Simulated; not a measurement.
# H4Si: levels of theory, part 2 of 2

Aim: for H4Si, compare levels of theory; the runs are relaxing the atoms and phonons.

DFT PBE, Gaussian basis def2-SVP, and further levels as typed in the inputs.

## (8) Relaxing the atoms: Hartree-Fock, Gaussian basis def2-SVP

It takes the final geometry of step 2.

input.yaml

```yaml
crystal:
  periodic: [false, false, false]
  atoms:
    - { symbol: Si, position_ang: [6.2e-07, 3.0e-07, 2.8e-07] }
    - { symbol: H, position_ang: [-0.17063655, 1.24237351, -0.82814823] }
    - { symbol: H, position_ang: [-0.75667418, 0.14984719, 1.28973952] }
    - { symbol: H, position_ang: [1.45854825, -0.20817449, 0.29620673] }
    - { symbol: H, position_ang: [-0.53123815, -1.18404651, -0.7577983] }
basis:
  gaussian: { orbitals: def2-SVP }
hamiltonian:
  xc: hf
relax:
  f_tol: 0.003
  max_steps: 100
output:
  orbitals: {}
```

Started as:

```sh
dft run input.yaml --threads 4 --pin off --max-ram 10240MiB --backend cpu --events-out ev --progress --plain --runs-dir out
```

The log of the run (excerpt; [...] marks lines left out):

```text
Warning: RAYON_NUM_THREADS=4 ignored (pool sized by the plan → 4); use --threads N
[...]
Functional definition: HF
[...]
395 factors; integrals over basis functions are off by at most 1.2e-4 eV
[...]
mean field -7922.68358872 eV, -291.1532516977 hartree, gradient 6.4e-6 eV, S^2 0.000000; 0 other end points of the search recorded, 0 dependent functions left out
[...]
reference -7922.68358872 eV, -291.1532516977 hartree; 9, 9 occupied and 29, 29 virtual orbitals, 395 factors
relax step   1: F+E_penalty+E_count = -7922.68358872 eV  Δ(F+E_penalty+E_count) = +0.000e0 eV  max|allowed force component| = 4.089e-1 eV/Å  Δτ_max = 0.0000 Å  (22 SCF iters, accepted)
[...]
relax step   2: F+E_penalty+E_count = -7922.70160078 eV  Δ(F+E_penalty+E_count) = -1.801e-2 eV  max|allowed force component| = 5.873e-2 eV/Å  Δτ_max = 0.0185 Å  (17 SCF iters, accepted)
[...]
relax step   3: F+E_penalty+E_count = -7922.70196088 eV  Δ(F+E_penalty+E_count) = -3.601e-4 eV  max|allowed force component| = 3.784e-4 eV/Å  Δτ_max = 0.0030 Å  (17 SCF iters, accepted)
395 factors; integrals over basis functions are off by at most 1.1e-4 eV
[...]
mean field -7922.70196088 eV, -291.1539268621 hartree, gradient 2.5e-5 eV, S^2 0.000000; 1 other end points of the search recorded, 0 dependent functions left out
[...]
reference -7922.70196088 eV, -291.1539268621 hartree; 9, 9 occupied and 29, 29 virtual orbitals, 395 factors
Total energy: -7922.70196088 eV, -291.1539268621 hartree
Atom 0 at     0.000001     0.000000     0.000000 Å, force    -0.000000     0.000000     0.000000 eV/Å
Atom 1 at    -0.168195     1.224599    -0.816300 Å, force    -0.000044     0.000322    -0.000215 eV/Å
Atom 2 at    -0.745848     0.147703     1.271287 Å, force    -0.000196     0.000039     0.000335 eV/Å
Atom 3 at     1.437681    -0.205196     0.291969 Å, force     0.000378    -0.000054     0.000077 eV/Å
Atom 4 at    -0.523638    -1.167106    -0.746956 Å, force    -0.000138    -0.000307    -0.000197 eV/Å
Dipole moment:     0.000000    -0.000000    -0.000000 e Å
```

Wall time 0.19 s (4 threads of AMD EPYC 9R45 (Zen 5), shared host); peak memory 0.098 GiB.

The steps of the relaxation:

| step | E - E(step 1) (eV) | largest force component (eV/Å) |
| --- | --- | --- |
| 1 | 0.0000 | 0.4089 |
| 2 | -0.0180 | 0.0587 |
| 3 | -0.0184 | 0.0004 |

Step 1 is the start.

Before: Bond lengths: Si1–H2 1.503 Å, Si1–H3 1.503 Å, Si1–H4 1.503 Å, Si1–H5 1.503 Å. Angles: H2–Si1–H3 109.5°, H2–Si1–H4 109.5°, H2–Si1–H5 109.5°, H3–Si1–H4 109.5°, H3–Si1–H5 109.5°, H4–Si1–H5 109.5°.

After: Bond lengths: Si1–H2 1.481 Å, Si1–H3 1.481 Å, Si1–H4 1.481 Å, Si1–H5 1.481 Å. Angles: H2–Si1–H3 109.5°, H2–Si1–H4 109.5°, H2–Si1–H5 109.5°, H3–Si1–H4 109.5°, H3–Si1–H5 109.5°, H4–Si1–H5 109.5°.

## (9) Phonons

It takes the final geometry of step 8.

input.yaml

```yaml
crystal:
  periodic: [false, false, false]
  atoms:
    - { symbol: Si, position_ang: [6.6e-07, 3.3e-07, 3.0e-07] }
    - { symbol: H, position_ang: [-0.16819544, 1.22459868, -0.81629984] }
    - { symbol: H, position_ang: [-0.74584836, 0.14770339, 1.27128705] }
    - { symbol: H, position_ang: [1.43768068, -0.20519631, 0.29196891] }
    - { symbol: H, position_ang: [-0.52363755, -1.1671061, -0.74695642] }
basis:
  gaussian: { orbitals: def2-SVP }
hamiltonian:
  xc: hf
phonons: {}
```

Started as:

```sh
dft run input.yaml --threads 4 --pin off --max-ram 10240MiB --backend cpu --events-out ev --progress --plain --runs-dir out
```

The log of the run (excerpt; [...] marks lines left out):

```text
Warning: RAYON_NUM_THREADS=4 ignored (pool sized by the plan → 4); use --threads N
[...]
Functional definition: HF
[...]
395 factors; integrals over basis functions are off by at most 1.1e-4 eV
[...]
mean field -7922.70196088 eV, -291.1539268621 hartree, gradient 6.5e-6 eV, S^2 0.000000; 0 other end points of the search recorded, 0 dependent functions left out
[...]
reference -7922.70196088 eV, -291.1539268621 hartree; 9, 9 occupied and 29, 29 virtual orbitals, 395 factors
[...]
395 factors; integrals over basis functions are off by at most 1.1e-4 eV
mean field -7922.70185952 eV, -291.1539231373 hartree, gradient 1.2e-6 eV, S^2 0.000000; 0 other end points of the search recorded, 0 dependent functions left out
[...]
reference -7922.70185952 eV, -291.1539231373 hartree; 9, 9 occupied and 29, 29 virtual orbitals, 395 factors
[...]
395 factors; integrals over basis functions are off by at most 1.1e-4 eV
[...]
395 factors; integrals over basis functions are off by at most 1.1e-4 eV
mean field -7922.70192581 eV, -291.1539255732 hartree, gradient 8.5e-6 eV, S^2 0.000000; 0 other end points of the search recorded, 0 dependent functions left out
[...]
reference -7922.70192581 eV, -291.1539255732 hartree; 9, 9 occupied and 29, 29 virtual orbitals, 395 factors
Total energy: -7922.70196088 eV, -291.1539268621 hartree
Atom 0 at     0.000001     0.000000     0.000000 Å, force    -0.000000     0.000000     0.000000 eV/Å
Atom 1 at    -0.168195     1.224599    -0.816300 Å, force    -0.000044     0.000323    -0.000215 eV/Å
Atom 2 at    -0.745848     0.147703     1.271287 Å, force    -0.000196     0.000039     0.000335 eV/Å
Atom 3 at     1.437681    -0.205196     0.291969 Å, force     0.000379    -0.000054     0.000077 eV/Å
Atom 4 at    -0.523638    -1.167106    -0.746956 Å, force    -0.000138    -0.000307    -0.000197 eV/Å
Dipole moment:     0.000000    -0.000000    -0.000000 e Å
Vibrations: 1009.42 1009.42 1009.42 1045.25 1045.26 2336.60 2336.60 2336.61 2352.23 cm⁻¹, zero-point energy 0.897695 eV
```

It took 0.35 s on 4 threads of AMD EPYC 9R45 (Zen 5), shared host; peak memory 0.093 GiB.

## (10) The runs side by side

What follows sums up all 2 parts.

```
step                                  level  energy above the lowest (eV)  charge  2S+1 typed  ⟨S²⟩  dipole (D)    time
   2           PBE, Gaussian basis def2-SVP                         0.000       0           1  0.00        0.00     1 s
   3           PBE, Gaussian basis def2-SVP                         0.000       0           1  0.00        0.00   1.2 s
   4          PBE, Gaussian basis def2-TZVP                         0.000       0           1  0.00        0.00  0.39 s
   5          PBE, Gaussian basis def2-TZVP                         0.000       0           1  0.00        0.00  0.73 s
   6        B3LYP, Gaussian basis def2-TZVP                         0.000       0           1  0.00        0.00   0.4 s
   7        B3LYP, Gaussian basis def2-TZVP                         0.000       0           1  0.00        0.00  0.81 s
   8  Hartree-Fock, Gaussian basis def2-SVP                         0.000       0           1  0.00        0.00  0.19 s
   9  Hartree-Fock, Gaussian basis def2-SVP                         0.000       0           1  0.00        0.00  0.35 s
```

Energies compare only among runs of one formula, size, charge, level and basis; each such set counts from its lowest member.

In words: The rows set the runs side by side; convergence of the settings was not tested in this session.
